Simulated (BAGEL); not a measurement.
# PO (Phosphorus monoxide): ROHF/6-31G(d) (density fitting with cc-pvqz-jkfit, spherical functions)

Aim: the vertical doublet–quartet gap of PO (Phosphorus monoxide) at ROHF/6-31G* (density fitting with cc-pvqz-jkfit, spherical functions), from 2 runs. 

The results are computed with BAGEL 1.2.2.

2 further runs of the same task are left out: 2 set aside as unsound or not needed.

**What is known from experiment.**

Q: How long is the bond?
A: Ultraviolet spectroscopy gives an equilibrium length $r_e = 1.4759$ Å [6]. An older compiled distance is $147.4$ pm [5]. Another old value, $1.449$ Å [4], is too short: it disagrees with the rotational constant below, whereas $1.4759$ Å fits it.

Q: What is the rotational constant?
A: For $^{31}\mathrm{P}^{16}\mathrm{O}$ in its $X\,^2\Pi$ ground state, the compiled $B_e$ is $0.7337$ cm$^{-1}$ [1].

Q: How far is the ground state split?
A: The two components of $X\,^2\Pi$ lie $223.8$ cm$^{-1}$ apart, an old value read from the heads of electronic bands [8].

Q: How strongly does PO bind an electron?
A: Compiled electron affinities of the neutral radical are $1.092$ eV [3] and $1.11$ eV [2], the latter being the older value. Spin-orbit coupling lowers neutral PO by half the doublet splitting, so a calculation without it overestimates the affinity by roughly $0.01$ eV on this account.

Q: How strong is the bond?
A: The compiled bond energy is $141$ kcal/mol [7]. Zero-point vibration takes up roughly $2$ kcal/mol of the well depth, so a static calculation should give a larger figure than a dissociation energy counted from the lowest vibrational level.

Sources

[1] a printed reference work, on spectroscopic constants of diatomic molecules
[2] a printed reference work, on molecular dipole moments, polarizabilities and electron affinities
[3] a printed reference work, on electron affinities of atoms and small molecules
[4] a printed reference work, on dissociation energies and lengths of chemical bonds
[5] a printed reference work, on bond energies and lengths of gaseous monoxides
[6] a printed reference work, on gas-phase molecular structures of inorganic molecules
[7] a printed reference work, on lone pairs, electronegativity and diatomic bond energies
[8] a printed reference work, on spectroscopic constants of diatomic molecules

The runs below aren't set against these values.

**1. The structure to begin with**

PO: 2 atoms, total charge 0, spin state doublet. As SMILES, `O=[P]`. Geometry: relaxed at PBE0-D4/def2-TZVP.

Bond lengths: O1–P2 1.474 Å.

**2. A single-point energy at ROHF/6-31G(d) (density fitting with cc-pvqz-jkfit, spherical functions)**

Input file job.json:

```json
{ "bagel": [

{
  "title": "molecule",
  "basis": "6-31gs.json",
  "df_basis": "cc-pvqz-jkfit",
  "angstrom": "true",
  "geometry": [
    { "atom": "O", "xyz": [       0.000000,       0.000000,      -0.009450 ] },
    { "atom": "P", "xyz": [       0.000000,       0.000000,       1.464540 ] }
  ]
},

{ "title": "rohf", "nopen": 1 },

{ "title": "print", "file": "orbitals.molden", "orbitals": "true" }

]}
```

The basis set 6-31G* is read from a file made from the Basis Set Exchange's data (not shown).

The run is started by

```
$ BAGEL_NUM_THREADS=1 BAGEL job.json > job.out
```

Output:

```text
* using 1 threads per process

  ===============================================================
  ===============================================================

  *** Geometry ***

  { "atom" : "O", "xyz" : [      0.000000,      0.000000,     -0.017858 ] },
  { "atom" : "P", "xyz" : [      0.000000,      0.000000,      2.767579 ] },

  Number of auxiliary basis functions:      254

  Since a DF basis is specified, we compute 2- and 3-index integrals:
    o Being stored without compression. Storage requirement is 0.002 GB

  Number of basis functions:       32
  Number of electrons      :       23

    * METHOD: MOLECULE                             0.04

  *** Open-shell HF ***

  === Nuclear Repulsion ===
    43.0812049474

      * DIIS with orbital gradients will be used.

  === ROHF iteration (6-31gs.json) ===
      0       -415.33699660          0.09244320           0.01
      1       -415.31098065          0.10646335           0.01
      2       -415.34500019          0.09462101           0.01
      3       -415.54103043          0.00269582           0.01
      4       -415.54111988          0.00095565           0.01
      5       -415.54122448          0.00055106           0.01
      6       -415.54127822          0.00028539           0.01
      7       -415.54129844          0.00009634           0.01
      8       -415.54130588          0.00003203           0.01
      9       -415.54130777          0.00002134           0.01
     10       -415.54130834          0.00000540           0.01
     11       -415.54130811          0.00000147           0.01
     12       -415.54130813          0.00000019           0.01
     13       -415.54130816          0.00000007           0.01
     14       -415.54130816          0.00000002           0.01
     15       -415.54130816          0.00000001           0.01
    * SCF iteration converged.

    * S^2 (ROHF) is 0.7500

    * Permanent dipole moment:
           (   -0.000000,     0.000000,    -1.060226) a.u.

    * METHOD: ROHF                                 0.18

    * METHOD: PRINT                                0.00

  ===============================================================
```

It took 0.34 s on 1 thread of Arm Neoverse V1, shared host.

**3. The quartet**

Input file calc.json:

```json
{ "bagel": [

{
  "title": "molecule",
  "basis": "6-31gs.json",
  "df_basis": "cc-pvqz-jkfit",
  "angstrom": "true",
  "geometry": [
    { "atom": "O", "xyz": [       0.000000,       0.000000,      -0.009450 ] },
    { "atom": "P", "xyz": [       0.000000,       0.000000,       1.464540 ] }
  ]
},

{
  "title": "rohf",
  "nopen": 3
},

{
  "title": "print",
  "file": "orbitals.molden",
  "orbitals": "true"
}

]}
```

The basis set 6-31G* is read from a file made from the Basis Set Exchange's data (not shown).

The run is started by

```
$ BAGEL_NUM_THREADS=1 BAGEL calc.json > calc.out
```

Output:

```text
* using 1 threads per process

  ===============================================================
  ===============================================================

  *** Geometry ***

  { "atom" : "O", "xyz" : [      0.000000,      0.000000,     -0.017858 ] },
  { "atom" : "P", "xyz" : [      0.000000,      0.000000,      2.767579 ] },

  Number of auxiliary basis functions:      254

  Since a DF basis is specified, we compute 2- and 3-index integrals:
    o Being stored without compression. Storage requirement is 0.002 GB

  Number of basis functions:       32
  Number of electrons      :       23

    * METHOD: MOLECULE                             0.04

  *** Open-shell HF ***

  === Nuclear Repulsion ===
    43.0812049474

      * DIIS with orbital gradients will be used.

  === ROHF iteration (6-31gs.json) ===
      0       -415.24697006          0.07174911           0.01
      1       -415.25597976          0.07557802           0.01
      2       -415.28030495          0.06867819           0.01
      3       -415.40285281          0.00213266           0.01
      4       -415.40254639          0.00108526           0.01
      5       -415.40276672          0.00053439           0.01
      6       -415.40285866          0.00043238           0.01
      7       -415.40291977          0.00039855           0.01
      8       -415.40298315          0.00034570           0.01
      9       -415.40304057          0.00027494           0.01
     10       -415.40321846          0.00021870           0.01
     11       -415.40318572          0.00021413           0.01
     12       -415.40305240          0.00020961           0.01
     13       -415.40334976          0.00015774           0.01
     14       -415.40340596          0.00007893           0.01
     15       -415.40322212          0.00006785           0.01
     16       -415.40334986          0.00002015           0.01
     17       -415.40334991          0.00000610           0.01
     18       -415.40333268          0.00000220           0.01
     19       -415.40333794          0.00000099           0.01
     20       -415.40333732          0.00000027           0.01
     21       -415.40333700          0.00000007           0.01
     22       -415.40333699          0.00000005           0.01
     23       -415.40333699          0.00000003           0.01
     24       -415.40333699          0.00000002           0.01
     25       -415.40333697          0.00000001           0.01
    * SCF iteration converged.

    * S^2 (ROHF) is 3.7500

    * Permanent dipole moment:
           (   -0.000000,     0.000000,    -0.809646) a.u.

    * METHOD: ROHF                                 0.29

    * METHOD: PRINT                                0.00

  ===============================================================
```

Run time: 0.46 s. Hardware: 1 thread of Arm Neoverse V1, shared host.

**4. Results**

At ROHF/6-31G* (density fitting with cc-pvqz-jkfit, spherical functions):

```
                                        quantity          value
                           doublet: total energy  -415.54131 Eh
                          doublet: dipole moment         2.69 D
                                   doublet: ⟨S²⟩          0.750
                           quartet: total energy  -415.40334 Eh
                          quartet: dipole moment         2.06 D
                                   quartet: ⟨S²⟩          3.750
vertical energy of the quartet above the doublet       3.754 eV
```

In words: At this shape the quartet lies 3.75 eV (87 kcal/mol) above the doublet.
